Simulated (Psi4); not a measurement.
# F2 (fluorine): M06-L/pcseg-1 (sweep point 2)

What is the vertical singlet–triplet gap of F2 (fluorine) at M06-L/pcseg-1 (sweep point 2)? The job is set up through a Python script.

The results are computed with Psi4 1.11.

**Experimental background.**

The values below, for gaseous F₂ in its electronic ground state, are compiled in reference works and serve as a guide rather than as fine tests. The bond dissociation energy is given as 37.8 kcal/mol at 298 K [1], 156 kJ/mol [3] and 1.66 eV [2]. The last exceeds the usual zero-kelvin value of 1.60 eV by about the zero-point energy. A static calculation without spin–orbit coupling gives a well deeper than the zero-kelvin dissociation energy by about 0.09 eV: some 0.06 eV is zero-point energy, and 0.03 eV comes from the spin–orbit lowering of the two separated atoms. The dissociation enthalpy at 298 K lies about 0.04 eV above the zero-kelvin value.

The equilibrium bond length is 1.4119 Å from Raman spectroscopy [4], also listed as 1.41 Å [2]. An old value of 1.435 Å [5] is too long. The rotational constant, 0.89 cm⁻¹ [9], agrees with the shorter distance; the longer one would give about 0.86 cm⁻¹.

For the stretching vibration, the harmonic constant is 916.6 cm⁻¹ [2], and this is the number to set beside a harmonic calculation. An older value of 892 cm⁻¹ [8] lies near the observed fundamental, which anharmonicity places some 20 cm⁻¹ below the harmonic constant.

The first ionisation energy is 15.686 eV [2] or, rounded, 15.7 eV [6]; an old value of 15.83 eV [7] is high against the usual 15.7 eV. The electron affinity is 2.96 eV [10], an older value slightly below the usual 3.0–3.1 eV. It is to be compared with a calculation in which the anion is relaxed to its own, much longer bond length. The polarizability volume is 1.3 Å³ [11], a rounded older value.

Sources

[1] a printed reference work, on bond dissociation energies of gaseous molecules
[2] a printed reference work, on atomic polarizabilities and spectroscopic constants of diatomic molecules
[3] a printed reference work, on preparation and properties of halogen fluorides
[4] a printed reference work, on bond lengths and angles of gas-phase inorganic molecules
[5] a printed reference work, on semiempirical orbital calculations compared with observed diatomic molecules
[6] a printed reference work, on Hartree-Fock wave functions of diatomic molecules
[7] a printed reference work, on ionisation energies of atoms and small molecules
[8] a printed reference work, on real-space finite-difference calculations of diatomic molecules
[9] a printed reference work, on rotational energy levels and spectroscopy of linear molecules
[10] a printed reference work, on molecular dipole moments, polarizabilities and electron affinities
[11] a printed reference work, on intermolecular forces, dipole moments and molecular polarizabilities

The runs below aren't set against these values.

## Step 1: The system as given

F2: 2 atoms, total charge 0, spin state singlet. As SMILES, `FF`. The shape is that of a PBE0-D4/def2-TZVP optimisation.

Bond lengths: F1–F2 1.376 Å.

## Step 2: The energy at M06-L/pcseg-1 (sweep point 2)

Input file f2.py:

```python
import psi4

psi4.set_memory(1600000000)
psi4.set_num_threads(1)
psi4.core.set_output_file('psi4.out', False)

m = psi4.geometry("""
0 1
F     -0.583900     0.212400    -0.295000
F      0.583900    -0.212400     0.295000
units angstrom
symmetry c1
""")

psi4.set_options({
    'basis': 'pcseg-1',
    'reference': 'rks',
    'puream': True,
    'scf_type': 'pk',
    'dft_radial_points': 99,
    'dft_spherical_points': 590,
})

e = psi4.energy('m06-l')
print(f'm06-l energy: {e:.10f} Eh')
for k, v in sorted(psi4.core.scalar_variables().items()):
    print(f'{k:45s} {v:18.10f}')
```

The run is started by

```bash
python f2.py
```

psi4.out:

```text
[...]
  Running in c1 symmetry.
[...]
  Nuclear repulsion =   31.159450748216873
[...]
  Multiplicity = 1
[...]
  Nalpha       = 9
  Nbeta        = 9
[...]
    Number of basis functions: 28
[...]
   @RKS iter   1:  -199.42835582487209   -2.02681e-01   5.40338e-03 DIIS/ADIIS
[...]
   @RKS iter   6:  -199.43481452327691   -1.82382e-10   1.39961e-08 DIIS
[...]
    Orbital Energies [Eh]
    ---------------------
    Doubly Occupied:
       1A    -24.594801     2A    -24.594703     3A     -1.345239
       4A     -1.088069     5A     -0.579674     6A     -0.505123
       7A     -0.505123     8A     -0.365422     9A     -0.365422
[...]
  @RKS Final Energy:  -199.43481452327691
   => Energetics <=
    Nuclear Repulsion Energy =             31.1594507482168730
    One-Electron Energy =                -339.9330652002907982
    Two-Electron Energy =                 130.0773381464211411
    DFT Exchange-Correlation Energy =     -20.7385382176241500
    Empirical Dispersion Energy =           0.0000000000000000
    VV10 Nonlocal Energy =                  0.0000000000000000
    Total Energy =                       -199.4348145232769127
[...]
 Multipole Moments:
 ------------------------------------------------------------------------------------
     Multipole            Electronic (a.u.)      Nuclear  (a.u.)        Total (a.u.)
 ------------------------------------------------------------------------------------
 L = 1.  Multiply by 2.5417464519 to convert [e a0] to [Debye]
 Dipole X            :          0.0000000            0.0000000            0.0000000
 Dipole Y            :          0.0000000            0.0000000            0.0000000
 Dipole Z            :         -0.0000000            0.0000000           -0.0000000
 Magnitude           :                                                    0.0000000
[...]
```

Standard output:

```text
m06-l energy: -199.4348145233 Eh
CURRENT ENERGY                                   -199.4348145233
CURRENT REFERENCE ENERGY                         -199.4348145233
DD SOLVATION ENERGY                                 0.0000000000
DFT FUNCTIONAL TOTAL ENERGY                      -199.4348145233
DFT TOTAL ENERGY                                 -199.4348145233
DFT VV10 ENERGY                                     0.0000000000
DFT XC ENERGY                                     -20.7385382176
GRID ELECTRONS ALPHA                                8.9999999877
GRID ELECTRONS BETA                                 8.9999999877
GRID ELECTRONS TOTAL                               17.9999999754
NUCLEAR REPULSION ENERGY                           31.1594507482
ONE-ELECTRON ENERGY                              -339.9330652003
PCM POLARIZATION ENERGY                             0.0000000000
PE ENERGY                                           0.0000000000
SCF ITERATION ENERGY                             -199.4348145233
SCF ITERATIONS                                      6.0000000000
SCF TOTAL ENERGY                                 -199.4348145233
TWO-ELECTRON ENERGY                               130.0773381464
XC GRID RADIAL POINTS                              99.0000000000
XC GRID SPHERICAL POINTS                          590.0000000000
XC GRID TOTAL POINTS                           109088.0000000000
```

Run time: 2.7 s. Hardware: 1 thread of Intel Xeon 6975P-C (Granite Rapids), shared host; peak memory 0.42 GiB.

## Step 3: The triplet at the same level

Input file f2.py:

```python
import psi4

psi4.set_memory('1600 MB')
psi4.set_num_threads(1)
psi4.core.set_output_file('run.log', False)

molecule = psi4.geometry("""
0 3
F     -0.583900     0.212400    -0.295000
F      0.583900    -0.212400     0.295000
symmetry c1
""")

psi4.set_options(dict(reference='uks', puream=True, scf_type='pk', dft_radial_points=99, dft_spherical_points=590, maxiter=150))

E, wfn = psi4.energy('m06-l/pcseg-1', return_wfn=True)
print(f'm06-l/pcseg-1 energy: {E:.10f} Eh')
```

The run is started by

```bash
python f2.py
```

run.log:

```text
[...]
  Running in c1 symmetry.
[...]
  Nuclear repulsion =   31.159450748216873
[...]
  Multiplicity = 3
[...]
  Nalpha       = 10
  Nbeta        = 8
[...]
    Number of basis functions: 28
[...]
   @UKS iter   1:  -199.29877698330100   -7.31021e-02   5.92331e-03 DIIS/ADIIS
[...]
   @UKS iter   6:  -199.31002855637900   -4.99424e-08   4.44856e-07 DIIS
[...]
   @S^2 Observed:                2.006899139E+00
[...]
    Orbital Energies [Eh]
    ---------------------
    Alpha Occupied:
       1A    -24.575729     2A    -24.575617     3A     -1.374159
       4A     -1.135627     5A     -0.613811     6A     -0.554791
       7A     -0.510055     8A     -0.422613     9A     -0.374431
      10A     -0.230036
    Alpha Virtual:
      11A      0.835364    12A      0.866222    13A      0.896734
      14A      1.024076    15A      1.050687    16A      1.070382
      17A      1.291271    18A      1.847098    19A      2.012770
      20A      2.043926    21A      2.272607    22A      2.280005
      23A      2.317991    24A      2.454577    25A      2.455126
[...]
  @UKS Final Energy:  -199.31002855637900
   => Energetics <=
    Nuclear Repulsion Energy =             31.1594507482168730
    One-Electron Energy =                -340.0749768651451177
    Two-Electron Energy =                 130.4078917935183881
    DFT Exchange-Correlation Energy =     -20.8023942329691778
    Empirical Dispersion Energy =           0.0000000000000000
    VV10 Nonlocal Energy =                  0.0000000000000000
    Total Energy =                       -199.3100285563789953
[...]
 Multipole Moments:
 ------------------------------------------------------------------------------------
     Multipole            Electronic (a.u.)      Nuclear  (a.u.)        Total (a.u.)
 ------------------------------------------------------------------------------------
 L = 1.  Multiply by 2.5417464519 to convert [e a0] to [Debye]
 Dipole X            :         -0.0000000            0.0000000           -0.0000000
 Dipole Y            :          0.0000000            0.0000000            0.0000000
 Dipole Z            :         -0.0000000            0.0000000           -0.0000000
 Magnitude           :                                                    0.0000000
[...]
```

Standard output:

```text
m06-l/pcseg-1 energy: -199.3100285564 Eh
```

Run time: 3 s. Hardware: 1 thread of Intel Xeon 6975P-C (Granite Rapids), shared host; peak memory 0.41 GiB.

## Step 4: Summary of results

Level: M06-L/pcseg-1 (sweep point 2).

| quantity | value |
| --- | --- |
| singlet: total energy | -199.43481 Eh |
| singlet: dipole moment | 0.00 D |
| singlet: HOMO energy | -9.94 eV |
| singlet: LUMO energy | -4.70 eV |
| singlet: HOMO–LUMO gap | 5.25 eV |
| triplet: total energy | -199.31003 Eh |
| triplet: dipole moment | 0.00 D |
| triplet: HOMO energy (highest over α and β) | -6.26 eV |
| triplet: ⟨S²⟩ | 2.007 |
| vertical energy of the triplet above the singlet | 3.396 eV |

What this shows: At this shape the triplet lies 3.40 eV (78 kcal/mol) above the singlet.
